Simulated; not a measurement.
# CHF: vertical and adiabatic energies of changing the electron count from a Python script

Aim: vertical and adiabatic energies of changing the electron count, for CHF, run from a script. SMILES: [CH]F.

Computed with the Python package of the program. Level of theory: PBE+D4/cc-pVDZ.

**Measured values to compare with.**

From a printed reference work, data compilation, for the gas of CHF: ionisation energy 10.06 ± 0.05 eV.

The runs below are set against these values where they give the same quantity.

### Step 1. Starting point

Bond lengths: C1–F2 1.316 Å, C1–H3 1.069 Å. Angles: F2–C1–H3 121.3°.

No structure file is read: the coordinates are typed or built in the script.

### Step 2. The script

Contents of run_adiabatic.py:

```python
'''How CHF relaxes after losing an electron.'''

import itertools

import dft as az
from ase.data import atomic_numbers, covalent_radii
import numpy as np

SETTINGS = {
    'basis_set': 'cc-pVDZ',
    'xc': 'PBE',
    'dispersion': 'd4',
    'net_charge': 1,
}

geometry = (
    az.Crystal.molecule()
    .atom('C', (-0.12813, -0.35919, -0.10637))
    .atom('F', (0.96961, -0.01128, 0.53017))
    .atom('H', (-0.84147, 0.37047, -0.4238))
)

calculation = (
    geometry.calculation()
    .basis(gaussian=SETTINGS['basis_set'])
    .functional(SETTINGS['xc'], dispersion=SETTINGS['dispersion'])
)
symbols = [site.symbol for site in geometry.cartesian_sites]
start = np.array([site.position_ang for site in geometry.cartesian_sites], dtype=float)
summary = calculation.relax(force_tolerance=0.01, max_steps=100).run(threads=1, backend='cpu').report
end = np.array(summary['positions_ang'])

minimum = az.Crystal.molecule()
for symbol, place in zip(symbols, end):
    minimum = minimum.atom(symbol, place.tolist())
ion = (
    minimum.calculation()
    .basis(gaussian=SETTINGS['basis_set'])
    .functional(SETTINGS['xc'], dispersion=SETTINGS['dispersion'])
    .charge(SETTINGS['net_charge'])
    .spin('collinear', total=1)
)
vertical = ion.run(threads=1, backend='cpu').report
settled = ion.relax(force_tolerance=0.01, max_steps=80).run(threads=1, backend='cpu').report
print(f'vertical ionisation energy   {vertical["free_energy_ev"] - summary["free_energy_ev"]:.3f} eV')
print(f'adiabatic, no zero point     {settled["free_energy_ev"] - summary["free_energy_ev"]:.3f} eV')
print(f'relaxation energy of the ion {vertical["free_energy_ev"] - settled["free_energy_ev"]:.3f} eV')
ionised = np.array(settled['positions_ang'])
# pairs closer than 1.2 times the sum of covalent radii, before or after
radius = [covalent_radii[atomic_numbers[s]] for s in symbols]
span = lambda where, i, j: np.linalg.norm(where[i] - where[j])
bonded = [(i, j) for i, j in itertools.combinations(range(len(symbols)), 2) if min(span(end, i, j), span(ionised, i, j)) < 1.2 * (radius[i] + radius[j])]
print('pair        before    after (A)')
for i, j in bonded:
    print(f'{symbols[i]}{i}-{symbols[j]}{j}'.ljust(10), f'{span(end, i, j):8.4f} {span(ionised, i, j):8.4f}')
for first, second in list(itertools.combinations(bonded, 2)):
    shared = set(first) & set(second)
    if shared and symbols[(j := shared.pop())] != 'H':
        i, k = sorted((set(first) | set(second)) - {j})
        u, v = ionised[i] - ionised[j], ionised[k] - ionised[j]
        angle = np.degrees(np.arccos(np.clip(u @ v / np.linalg.norm(u) / np.linalg.norm(v), -1, 1)))
        print(f'final angle {symbols[i]}{i}-{symbols[j]}{j}-{symbols[k]}{k}: {angle:.2f} deg')
```

### Step 3. What the engine is handed

The package turns the script's settings into the engine's input (first run):

```yaml
crystal:
  periodic: [false, false, false]
  atoms:
    - { symbol: C, position_ang: [-0.12813, -0.35919, -0.10637] }
    - { symbol: F, position_ang: [0.96961, -0.01128, 0.53017] }
    - { symbol: H, position_ang: [-0.84147, 0.37047, -0.4238] }
basis:
  gaussian:
    orbitals: cc-pVDZ
hamiltonian:
  xc: pbe
  dispersion: d4
relax:
  f_tol: 0.01
  max_steps: 100
```

### Step 4. Running it

On the command line:

```console
python run_adiabatic.py
```

Log:

```text
vertical ionisation energy   10.236 eV
adiabatic, no zero point     9.644 eV
relaxation energy of the ion 0.592 eV
pair        before    after (A)
C0-F1        1.3282   1.2188
C0-H2        1.1557   1.1377
final angle F1-C0-H2: 123.55 deg
```

Run time: 8.3 s. Hardware: 1 thread of Arm Neoverse V1, shared host; peak memory 0.18 GiB.

### Step 5. Inputs of later runs

The engine's inputs for the other runs:

Run 2, against run 1:

```diff
@@ -4,3 +4,3 @@
-    - { symbol: C, position_ang: [-0.12813, -0.35919, -0.10637] }
-    - { symbol: F, position_ang: [0.96961, -0.01128, 0.53017] }
-    - { symbol: H, position_ang: [-0.84147, 0.37047, -0.4238] }
+    - { symbol: C, position_ang: [-0.13338939849930756, -0.49551668224615836, -0.12297534756407995] }
+    - { symbol: F, position_ang: [0.9007881418535195, 0.05867361515410837, 0.49950030928246636] }
+    - { symbol: H, position_ang: [-0.767388743354212, 0.43684306709205, -0.37652496171838634] }
@@ -13,3 +13,4 @@
-relax:
-  f_tol: 0.01
-  max_steps: 100
+magnetization:
+  spin_polarized: true
+  initial_magnetization: 1.0
+total_charge: 1.0
```

Run 3, against run 1:

```diff
@@ -4,3 +4,3 @@
-    - { symbol: C, position_ang: [-0.12813, -0.35919, -0.10637] }
-    - { symbol: F, position_ang: [0.96961, -0.01128, 0.53017] }
-    - { symbol: H, position_ang: [-0.84147, 0.37047, -0.4238] }
+    - { symbol: C, position_ang: [-0.13338939849930756, -0.49551668224615836, -0.12297534756407995] }
+    - { symbol: F, position_ang: [0.9007881418535195, 0.05867361515410837, 0.49950030928246636] }
+    - { symbol: H, position_ang: [-0.767388743354212, 0.43684306709205, -0.37652496171838634] }
@@ -12,0 +13,4 @@
+magnetization:
+  spin_polarized: true
+  initial_magnetization: 1.0
+total_charge: 1.0
@@ -15 +19 @@
-  max_steps: 100
+  max_steps: 80
```

### Step 6. The engine's runs

From the records of these 3 runs:

```
run   kind of run          system  unpaired or total moment  energy (eV)  <S²>  SCF cycles in all  CPU time (s)
  1    relaxation             CHF                   not set   -3762.3181  0.00                 72           3.2
  2  single point  CHF, charge +1                         1   -3752.0820  0.75                 16          0.45
  3    relaxation  CHF, charge +1                         1   -3752.6738  0.75                 73           4.2
```

Totals carry meaning only in balanced differences at one level of theory.

### Step 7. How the relaxation of run 1 went

Relaxation path:

| step | energy from step 1 (eV) | largest force component (eV/Å) |
| --- | --- | --- |
| 1 | 0.0000 | 5.0085 |
| 2 | -0.5100 | 1.1899 |
| 3 | -0.5388 | 0.1961 |
| 4 | -0.5426 | 0.0307 |
| 5 | -0.5426 | 0.0119 |
| 6 | -0.5426 | 0.0184 |
| 7 | -0.5426 | 0.0026 |

Step 1 is the start. Step 6 was tried and not accepted.

Before: Bond lengths: C1–F2 1.316 Å, C1–H3 1.069 Å. Angles: F2–C1–H3 121.3°.

After: Bond lengths: C1–F2 1.328 Å, C1–H3 1.156 Å. Angles: F2–C1–H3 101.1°.

### Step 8. The relaxation of run 3, step by step

Relaxation path:

| step | E - E(step 1) (eV) | largest force component (eV/Å) |
| --- | --- | --- |
| 1 | 0.0000 | 3.7658 |
| 2 | -0.4492 | 2.2565 |
| 3 | -0.4825 | 3.6633 |
| 4 | -0.5823 | 0.5546 |
| 5 | -0.5918 | 0.0366 |
| 6 | -0.5918 | 0.0095 |

Step 1 is the start.

Before: Bond lengths: C1–F2 1.328 Å, C1–H3 1.156 Å. Angles: F2–C1–H3 101.1°.

After: Bond lengths: C1–F2 1.219 Å, C1–H3 1.138 Å. Angles: F2–C1–H3 123.5°.

### Step 9. What came out

```
                                  quantity      value
                vertical ionisation energy  10.236 eV
adiabatic ionisation energy, no zero point   9.644 eV
                             runs compared          3
```

In words: The ionisation energy is a difference of two total energies at the neutral geometry; letting the ion relax lowers it by 0.59 eV. Against the measured ionisation energy of CHF, 10.06 eV (a printed reference work, data compilation), the calculated 9.64 eV is off by -4.1 %. In CPU time, run 3 cost about 9.3 times as much as run 2. Run 1: After 5 moves the largest shift is 0.137 Å, of atom 1 (C). Run 3: After 5 moves the largest shift is 0.157 Å, of atom 1 (C). The energies are electronic: no zero-point or thermal terms, and the basis set is short of its limit. The product may relax into another structure. Each relaxation finds its nearest minimum, which needn't be the lowest.
